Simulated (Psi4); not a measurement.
**CsCl (SMILES [Cl][Cs]) at 4 levels**

Aim: a comparison of 4 runs (HCTH/407/3-21G, B2PLYP/def2-TZVP, B3LYP/def2-TZVP, U-mPW1B95/def2-TZVP) of CsCl. 

The results are computed with Psi4 1.11.

3 further runs of the same task are left out: 1 that didn't finish, 2 set aside as unsound or not needed.

**What is known from experiment.**

The equilibrium Cs–Cl distance is 2.9063 Å by microwave spectroscopy, a compiled value [2]; another compilation gives 2.91 Å [1], which is the same length to fewer decimals. Two compiled bond energies refer to the diatomic molecule: 435 kJ/mol [4], an older figure that later values slightly exceed, and 105 kcal/mol [5], which is about 4 kJ/mol higher. Separation into the ions Cs⁺ and Cl⁻ takes 4.870 eV, a compiled experimental De [3]. This is a different quantity from the energy needed to form neutral atoms, and it is larger by about 0.3 eV, because ionizing caesium costs more than chlorine returns on taking up the electron. The equilibrium distance and De both refer to the potential minimum and can be set directly beside a static calculation, whereas a dissociation energy counted from the vibrational ground state is smaller by the zero-point energy, roughly 0.01 eV.

The compiled electric dipole moments are 10.36 D [1], 10.42 D [7] and 10.5 D [6]. The last is an old value, slightly above the modern one of about 10.4 D. For the quadrupole coupling of the ³⁵Cl nucleus, a magnitude of 3 MHz is compiled [8]; this is a rough, old figure, and later measurements give a smaller coupling, so it indicates only that the coupling is weak and is no test of a calculated field gradient.

Sources

[1] a printed reference work, on dipole moments and bond data of small molecules
[2] a printed reference work, on bond lengths and angles of gas-phase inorganic molecules
[3] a printed reference work, on ionic bond model for alkali halide molecules
[4] a printed reference work, on melting points, boiling points and bond dissociation energies
[5] a printed reference work, on polar covalence and bond energies of gaseous halides
[6] a printed reference work, on ionic character and dipole moments of diatomics
[7] a printed reference work, on bond lengths and dipole moments of small molecules
[8] a printed reference work, on nuclear quadrupole coupling in diatomic halides

The runs below aren't set against these values.

## 1. The structure to begin with

CsCl has 2 atoms, charge 0, and is taken as a singlet. As SMILES, `[Cl][Cs]`. Geometry: the measured bond length.

Bond lengths: Cl1–Cs2 2.906 Å.

## 2. A single-point energy at HCTH/407/3-21G (Cholesky decomposition) (run 1)

Input file clcs.xyz:

```xyz
2
ClCs
Cl     0.000000     0.000000     0.000000
Cs     0.000000     0.000000     2.906272
```

Input file calc.py:

```python
import psi4

psi4.set_memory('1600 MB')
psi4.set_num_threads(1)
psi4.core.set_output_file('clcs.out', False)

with open('clcs.xyz') as f:
    atoms = ''.join(f.readlines()[2:])
m = psi4.geometry('0 1\n' + atoms + 'no_reorient\nno_com')

psi4.set_options({
    'basis': '3-21G',
    'reference': 'rks',
    'scf_type': 'cd',
    'guess': 'modhuckel',
    'maxiter': 50,
})

e = psi4.energy("HCTH407")
print('E =', round(e, 9))
for k, v in sorted(psi4.core.scalar_variables().items()):
    print(f'{k:45s} {v:18.10f}')
```

The run is started by

```sh
python calc.py
```

clcs.out:

```text
[...]
  Running in c2v symmetry.
[...]
  Nuclear repulsion =  170.245831077218497
[...]
  Multiplicity = 1
[...]
  Nalpha       = 36
  Nbeta        = 36
[...]
    Number of basis functions: 50
[...]
   @RKS iter   1: -7984.81282722698506   -7.98481e+03   1.27277e+00 ADIIS
[...]
   @RKS iter  11: -7995.82558003605936   -7.82165e-10   2.42215e-08 DIIS
[...]
    Orbital Energies [Eh]
    ---------------------
    Doubly Occupied:
       1A1  -1251.241080     2A1  -192.001089     1B1  -181.047388
       1B2  -181.047383     3A1  -181.047202     4A1   -99.712072
       5A1   -39.977862     6A1   -35.296363     2B2   -35.295798
       2B1   -35.295774     7A1   -26.480180     1A2   -26.480178
       3B1   -26.479823     8A1   -26.479783     3B2   -26.479699
       9A1    -8.964497    10A1    -7.541232    11A1    -6.804537
       4B1    -6.802816     4B2    -6.802816     5B2    -5.847677
       5B1    -5.847356    12A1    -5.845721    13A1    -2.904741
       2A2    -2.904720     6B2    -2.903845     6B1    -2.903096
      14A1    -2.902378    15A1    -0.928319    16A1    -0.568334
       7B2    -0.517862     7B1    -0.517788    17A1    -0.495507
      18A1    -0.134777     8B2    -0.131551     8B1    -0.131551
[...]
  @RKS Final Energy: -7995.82558003605936
   => Energetics <=
    Nuclear Repulsion Energy =            170.2458310772184973
    One-Electron Energy =              -11310.9806290980577614
    Two-Electron Energy =                3364.1869471884829181
    DFT Exchange-Correlation Energy =    -219.2777292037024779
    Empirical Dispersion Energy =           0.0000000000000000
    VV10 Nonlocal Energy =                  0.0000000000000000
    Total Energy =                      -7995.8255800360593639
[...]
 Multipole Moments:
 ------------------------------------------------------------------------------------
     Multipole            Electronic (a.u.)      Nuclear  (a.u.)        Total (a.u.)
 ------------------------------------------------------------------------------------
 L = 1.  Multiply by 2.5417464519 to convert [e a0] to [Debye]
 Dipole X            :          0.0000000            0.0000000            0.0000000
 Dipole Y            :          0.0000000            0.0000000            0.0000000
 Dipole Z            :       -297.1416025          302.0631969            4.9215944
 Magnitude           :                                                    4.9215944
[...]
```

On the terminal:

```text
E = -7995.825580036
CURRENT ENERGY                                  -7995.8255800361
CURRENT REFERENCE ENERGY                        -7995.8255800361
DD SOLVATION ENERGY                                 0.0000000000
DFT FUNCTIONAL TOTAL ENERGY                     -7995.8255800361
DFT TOTAL ENERGY                                -7995.8255800361
DFT VV10 ENERGY                                     0.0000000000
DFT XC ENERGY                                    -219.2777292037
GRID ELECTRONS ALPHA                               35.9999970191
GRID ELECTRONS BETA                                35.9999970191
GRID ELECTRONS TOTAL                               71.9999940381
NUCLEAR REPULSION ENERGY                          170.2458310772
ONE-ELECTRON ENERGY                            -11310.9806290981
PCM POLARIZATION ENERGY                             0.0000000000
PE ENERGY                                           0.0000000000
SCF ITERATION ENERGY                            -7995.8255800361
SCF ITERATIONS                                     11.0000000000
SCF TOTAL ENERGY                                -7995.8255800361
TWO-ELECTRON ENERGY                              3364.1869471885
XC GRID RADIAL POINTS                              75.0000000000
XC GRID SPHERICAL POINTS                          302.0000000000
XC GRID TOTAL POINTS                            42661.0000000000
```

It took 3.6 s on 1 thread of Intel Xeon Platinum 8375C at 2.90GHz (Ice Lake), shared host; peak memory 0.23 GiB.

## 3. A single-point energy at B2PLYP/def2-TZVP (core potential, density fitting for correlation) (run 2)

Input file input.json:

```json
{
 "schema_name": "qcschema_input",
 "schema_version": 1,
 "molecule": {
  "schema_name": "qcschema_molecule",
  "schema_version": 2,
  "symbols": ["Cl", "Cs"],
  "geometry": [0.0, 0.0, 0.0, 0.0, 0.0, 5.49205812],
  "molecular_charge": 0,
  "molecular_multiplicity": 1,
  "fix_symmetry": "c1"
 },
 "driver": "energy",
 "model": {
  "method": "b2plyp",
  "basis": "def2-TZVP"
 },
 "keywords": {
  "puream": true,
  "e_convergence": 1e-09,
  "d_convergence": 1e-08,
  "scf_type": "pk",
  "dft_radial_points": 99,
  "dft_spherical_points": 590,
  "num_frozen_docc": 5
 }
}
```

The run is started by

```sh
psi4 --qcschema input.json -n 1 --memory 1600MB
```

stdout:

```text
[...]
    !!!  WARNING: ECP capability is in beta. Please check occupations closely.  !!!
[...]
  Running in c1 symmetry.
[...]
  Nuclear repulsion =   27.858408752600745
[...]
  Multiplicity = 1
[...]
  Nalpha       = 13
  Nbeta        = 13
[...]
    Number of basis functions: 66
[...]
   @RKS iter   1:  -480.06134116289746   -6.16516e-01   6.03974e-03 DIIS/ADIIS
[...]
   @RKS iter  10:  -480.14026315393016   -2.84217e-12   1.62585e-09 DIIS
[...]
    Orbital Energies [Eh]
    ---------------------
    Doubly Occupied:
       1A   -102.756900     2A     -9.762879     3A     -7.398795
       4A     -7.398771     5A     -7.398771     6A     -1.162019
       7A     -0.775857     8A     -0.594535     9A     -0.594535
      10A     -0.583869    11A     -0.261340    12A     -0.259867
      13A     -0.259867
[...]
  @RKS Final Energy:  -480.14026315393016
   => Energetics <=
    Nuclear Repulsion Energy =             27.8584087526007451
    One-Electron Energy =                -726.8661196239983155
    Two-Electron Energy =                 233.9128853791618496
    DFT Exchange-Correlation Energy =     -15.0454376616944412
    Empirical Dispersion Energy =           0.0000000000000000
    VV10 Nonlocal Energy =                  0.0000000000000000
    Total Energy =                       -480.1402631539301638
[...]
 Multipole Moments:
 ------------------------------------------------------------------------------------
     Multipole            Electronic (a.u.)      Nuclear  (a.u.)        Total (a.u.)
 ------------------------------------------------------------------------------------
 L = 1.  Multiply by 2.5417464519 to convert [e a0] to [Debye]
 Dipole X            :          0.0000000            0.0000000            0.0000000
 Dipole Y            :          0.0000000            0.0000000            0.0000000
 Dipole Z            :         67.7385212          -63.6205595            4.1179617
 Magnitude           :                                                    4.1179617
[...]
```

The result, in JSON:

```text
{
 "driver": "energy",
 "model": {
  "method": "b2plyp",
  "basis": "def2-TZVP"
 },
 "success": true,
 "return_result": -480.2372711337755,
 "properties": {
  "calcinfo_nbasis": 66,
  "calcinfo_nmo": 66,
  "calcinfo_nalpha": 13,
  "calcinfo_nbeta": 13,
  "calcinfo_natom": 2,
  "nuclear_repulsion_energy": 27.858408752600745,
  "return_energy": -480.2372711337755,
  "scf_one_electron_energy": -726.8661196239983,
  "scf_two_electron_energy": 233.91288537916185,
  "scf_xc_energy": -15.045437661694441,
  "scf_dipole_moment": [1.9441239744032737e-09, 4.096419371695179e-10, 4.117961698702729],
  "scf_total_energy": -480.14026315393016,
  "scf_iterations": 10
 }
}
```

It took 5.1 s on 1 thread of Intel Xeon Platinum 8375C at 2.90GHz (Ice Lake), shared host; peak memory 0.42 GiB.

Run 3 isn't shown in full; the table further down has it.

## 4. The charge distribution at U-mPW1B95/def2-TZVP (density fitting, core potential, Cartesian functions, ddPCM water) (run 4)

Input file calc.py:

```python
import psi4

psi4.set_memory(1600000000)
psi4.set_num_threads(1)
psi4.core.set_output_file('clcs.out', False)

geom = psi4.geometry("""
Cl     0.000000     0.000000     0.000000
Cs     0.000000     0.000000     2.906272
symmetry c1
no_reorient
no_com
""")

options = {'reference': 'uks', 'puream': False, 's_orthogonalization': 'partialcholesky', 'diis_max_vecs': 3, 'ddx': True, 'ddx_model': 'pcm', 'ddx_solvent': 'water', 'ddx_radii_set': 'uff'}
psi4.set_options(options)

result, w = psi4.energy("mpw1b95/def2-TZVP", return_wfn=True)
psi4.oeprop(w, "WIBERG_LOWDIN_INDICES", "DIPOLE", "QUADRUPOLE", "MULLIKEN_CHARGES")
print(f'mpw1b95/def2-TZVP energy: {result:.10f} Eh')
```

The run is started by

```sh
python calc.py
```

clcs.out:

```text
[...]
    !!!  WARNING: ECP capability is in beta. Please check occupations closely.  !!!
[...]
  Running in c1 symmetry.
[...]
  Nuclear repulsion =   27.858408721726665
[...]
  Multiplicity = 1
[...]
  Nalpha       = 13
  Nbeta        = 13
[...]
    Number of basis functions: 74
[...]
   @DF-UKS iter   1:  -480.42452170606657   -5.92061e-01   6.05395e-03 DIIS/ADIIS
[...]
   @DF-UKS iter   9:  -480.51429997786784   -1.04031e-08   5.97873e-07 DIIS
[...]
   @S^2 Observed:                3.375077995E-14
[...]
  @DF-UKS Final Energy:  -480.51429997786784
   => Energetics <=
    Nuclear Repulsion Energy =             27.8584087217266649
    One-Electron Energy =                -727.2509671200739376
    Two-Electron Energy =                 241.0373570132477141
    DFT Exchange-Correlation Energy =     -22.1046486782903244
    Empirical Dispersion Energy =           0.0000000000000000
    VV10 Nonlocal Energy =                  0.0000000000000000
    DD Solvation Energy =                 -0.0544499144779071
    Total Energy =                       -480.5142999778678359
[...]
 Multipole Moments:
 ------------------------------------------------------------------------------------
     Multipole            Electronic (a.u.)      Nuclear  (a.u.)        Total (a.u.)
 ------------------------------------------------------------------------------------
 L = 1.  Multiply by 2.5417464519 to convert [e a0] to [Debye]
 Dipole X            :          0.0000000            0.0000000            0.0000000
 Dipole Y            :          0.0000000            0.0000000            0.0000000
 Dipole Z            :        -44.4854681           49.4285231            4.9430550
 Magnitude           :                                                    4.9430550
 L = 2.  Multiply by 1.3450342976 to convert [e a0^2] to [Debye ang]
 Quadrupole XX       :        -24.4413865            0.0000000          -24.4413865
 Quadrupole XY       :          0.0000000            0.0000000            0.0000000
[...]
  Mulliken Charges: (a.u.)
   Center  Symbol    Alpha    Beta     Spin     Total
       1    CL     8.93385  8.93385 -0.00000 -0.86770
       2    CS     4.06615  4.06615 -0.00000  0.86770
   Total alpha = 13.00000, Total beta = 13.00000, Total charge =  0.00000
  Wiberg Bond Indices using Orthogonal Lowdin Orbitals:
  Total Bond Index:
  Irrep: 1 Size: 2 x 2
                 1                   2
[...]
```

On the terminal:

```text
mpw1b95/def2-TZVP energy: -480.5142999779 Eh
```

Run time: 6.6 s. Hardware: 1 thread of Intel Xeon Platinum 8375C at 2.90GHz (Ice Lake), shared host; peak memory 0.41 GiB.

Atomic charges (e):

| atom | Mulliken |
| --- | --- |
| Cl1 | -0.868 |
| Cs2 | +0.868 |

## 5. Overview of the runs

| run | level | integrals | integral approximation | energy (Eh) | dipole moment (D) | HOMO energy (eV) | LUMO energy (eV) | wall time |
| --- | --- | --- | --- | --- | --- | --- | --- | --- |
| 1 | HCTH/407/3-21G (Cholesky decomposition) | cd | Cholesky | -7995.825580 | 12.51 | -3.58 | -1.62 | 3.6 s |
| 2 | B2PLYP/def2-TZVP (core potential, density fitting for correlation) | pk | none | -480.237271 | – | -7.07 | -0.75 | 5.1 s |
| 3 | B3LYP/def2-TZVP (core potential) | pk | none | -480.472738 | 10.08 | -5.74 | -1.35 | 4.8 s |
| 4 | U-mPW1B95/def2-TZVP (density fitting, core potential, Cartesian functions, ddPCM water) | df | program's default | -480.514300 | 12.56 | -7.41 | -2.00 | 6.6 s |

## 6. Results

| quantity | value |
| --- | --- |
| run 4: total energy | -480.51430 Eh |
| run 4: dipole moment | 12.56 D |
| run 4: HOMO energy | -7.41 eV |
| run 4: LUMO energy | -2.00 eV |
| run 4: HOMO–LUMO gap | 5.41 eV |
| run 4: solvent term in the energy | -143.0 kJ/mol |

What this shows: Over runs 1, 3, 4 the dipole moment (its size) runs from 10.08 D (B3LYP/def2-TZVP) to 12.56 D (U-mPW1B95/def2-TZVP). The two ends differ in method and solvent. The HOMO–LUMO gap runs from 1.96 eV (HCTH/407/3-21G) to 6.32 eV (B2PLYP/def2-TZVP). The two ends differ in method and basis and core potential. A double hybrid's value is that of its SCF part. Totals of different functionals can't be ranked against each other. Some runs of one species differ in core potentials or relativity; totals across that change don't compare. In run 1 relativity is left out where basis or elements ask for it. All runs together took 20 s, the longest 6.6 s.
